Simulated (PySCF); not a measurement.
**SiF2 (SMILES F[Si]F) at M06-2X/STO-3G**

What is the vertical singlet–triplet gap of SiF2 at M06-2X/STO-3G? Input form: a Python script.

The calculation is run with PySCF 2.14.0.

21 further runs of the same task are left out: 4 that didn't finish, 17 set aside as unsound or not needed.

**Experimental background.**

The species is the free difluorosilylene molecule, with a singlet ground state, X ¹A₁. All values are taken from reference works.

Geometry offers the most direct comparison. Microwave spectroscopy gives an equilibrium Si–F distance of 1.590 Å and an equilibrium F–Si–F angle of 100.8° [5], which correspond to the minimum of a calculated potential surface. The effective r₀ angle is 101.0° [4]. The rotational constants A₀ = 1.021, B₀ = 0.294 and C₀ = 0.228 cm⁻¹ [4] belong to the ground vibrational level, so constants computed from a static geometry differ from them by vibrational averaging.

For the gas, the symmetric stretch is given as 853 cm⁻¹ and the bend as 344 cm⁻¹ [3]. A second compilation puts the bend at 345 cm⁻¹, listed with matrix data but possibly from gas-phase work, and the symmetric and antisymmetric stretches of the matrix-isolated molecule at 851.5 and 864.6 cm⁻¹ [2]. These are observed fundamentals. Harmonic frequencies should lie above them, by roughly 10 cm⁻¹ for the stretches and less for the bend. The matrix values also contain a shift due to the host, which a calculation on the free molecule leaves out.

The electric dipole moment of the singlet is 1.23 ± 0.02 D [1].

Two excited states have r₀ structures from electronic spectroscopy. The triplet ³B₁ has a bond length of 1.586 Å and an angle of 113.1°, and the singlet ¹B₁ has 1.601 Å and 115.9° [3]. The origin T₀₀ of the triplet lies 26319.478 cm⁻¹ above the ground state [3]. It connects the lowest vibrational levels of the two states, so its counterpart is the adiabatic energy difference corrected for the change in zero-point energy, not the vertical excitation energy. The singlet A ¹B₁ is excited from the ground state at 225 nm in laser-induced fluorescence on fluorine-containing plasmas [6]. That wavelength marks a vibronic transition and is likewise no measure of the vertical energy.

The enthalpy of formation is much less settled. The values for the gas are −638 ± 6 kJ/mol at 298 K [9], −619 ± 17 kJ/mol from tensimetric work [7], −587.85 kJ/mol [8] and −582 kJ/mol from transpiration measurements [7]. The first two agree within their uncertainties. The last two are older values and carry less weight. With 56 kJ/mol between the extremes, the set can expose a gross error in a computed enthalpy but cannot rank good methods.

The first ionisation energy of 11.29 ± 0.1 eV, from retarding-potential-difference electron impact [10], is an old threshold. Later values are lower, near 10.8 eV, and it is a poor target for calculation.

Sources

[1] a printed reference work, on gas-phase electric dipole moments of inorganic molecules
[2] a printed reference work, on vibrational frequencies of triatomic metal halides
[3] a printed reference work, on spectroscopy of triatomic heavy carbene analogs
[4] a printed reference work, on rotational constants and geometry of small molecules
[5] a printed reference work, on gas-phase molecular structures of inorganic molecules
[6] a printed reference work, on laser-induced fluorescence detection of plasma species
[7] a printed reference work, on structures and heats of formation of silylenes
[8] a printed reference work, on thermochemical and exergy tables of inorganic chemicals
[9] a printed reference work, on enthalpies of formation of free radicals
[10] a printed reference work, on ionization and appearance potentials of silicon compounds

The runs below aren't set against these values.

**1. Starting point**

SiF2 has 3 atoms, charge 0, and is taken as a singlet. As SMILES, `F[Si]F`. Geometry: relaxed at GFN2-xTB.

Bond lengths: Si1–F2 1.617 Å, Si1–F3 1.616 Å. Angles: F2–Si1–F3 92.6°.

**2. A single-point energy at M06-2X/STO-3G**

File input.py:

```python
# SiF2
from pyscf import gto, dft

mol = gto.M(
    atom='''
Si   0.004220  -0.007680  -0.744810
F    1.165930  -0.017340   0.380560
F   -1.170150   0.025020   0.364240
''',
    max_memory=1860,
    basis='sto-3g',
    verbose=3,
)

calc0 = dft.RKS(mol, xc='m06-2x')
calc0.grids.level = 5
calc0.conv_tol = 1e-10
calc0.kernel()
if not calc0.converged:
    calc0 = calc0.newton().run(calc0.mo_coeff, calc0.mo_occ)

energy = calc0.e_tot
print('E(%s) = %.9f' % ('M06-2X', energy))
```

Run with:

```
OMP_NUM_THREADS=1 python input.py
```

The program printed:

```text
converged SCF energy = -482.939741583496
E(M06-2X) = -482.939741583
```

Wall time 3.6 s (1 thread of Arm Neoverse V1, shared host); peak memory 0.2 GiB.

**3. The triplet, same level**

File run.py:

```python
from pyscf import gto, dft

molecule = gto.Mole()
molecule.atom = '''
Si     0.004220    -0.007680    -0.744810
F      1.165930    -0.017340     0.380560
F     -1.170150     0.025020     0.364240
'''
molecule.charge = 0
molecule.verbose = 3
molecule.max_memory = 1860
molecule.spin = 2
molecule.basis = 'sto-3g'
molecule.build()

mf = dft.UKS(molecule)
mf.xc = 'm06-2x'
mf.grids.level = 5
mf.conv_tol = 1e-10
mf.kernel()
if not mf.converged:
    mf = mf.newton().run(mf.mo_coeff, mf.mo_occ)

e_final = mf.e_tot
print('E(%s) = %.9f' % ('M06-2X', e_final))
```

Run with:

```
OMP_NUM_THREADS=1 python run.py
```

The program printed:

```text
WARN: HOMO -0.00951428355103667 >= LUMO -0.291428946189597

converged SCF energy = -482.804362592293  <S^2> = 2.0034068  2S+1 = 3.0022704
E(M06-2X) = -482.804362592
```

It took 6.6 s on 1 thread of Arm Neoverse V1, shared host; peak memory 0.21 GiB.

**4. What came out**

Level: M06-2X/STO-3G.

| quantity | value |
| --- | --- |
| singlet: total energy | -482.93974 Eh |
| singlet: dipole moment | 0.70 D |
| singlet: HOMO energy | -4.95 eV |
| singlet: LUMO energy | 3.90 eV |
| singlet: HOMO–LUMO gap | 8.84 eV |
| triplet: total energy | -482.80436 Eh |
| triplet: dipole moment | 1.73 D |
| triplet: HOMO energy (highest over α and β) | -1.20 eV |
| triplet: LUMO energy (lowest over α and β) | 0.55 eV |
| triplet: ⟨S²⟩ | 2.003 |
| vertical energy of the triplet above the singlet | 3.684 eV |

What this shows: At this shape the triplet lies 3.68 eV (355 kJ/mol) above the singlet. In a minimal basis such a difference can be off by several eV, whatever the method.
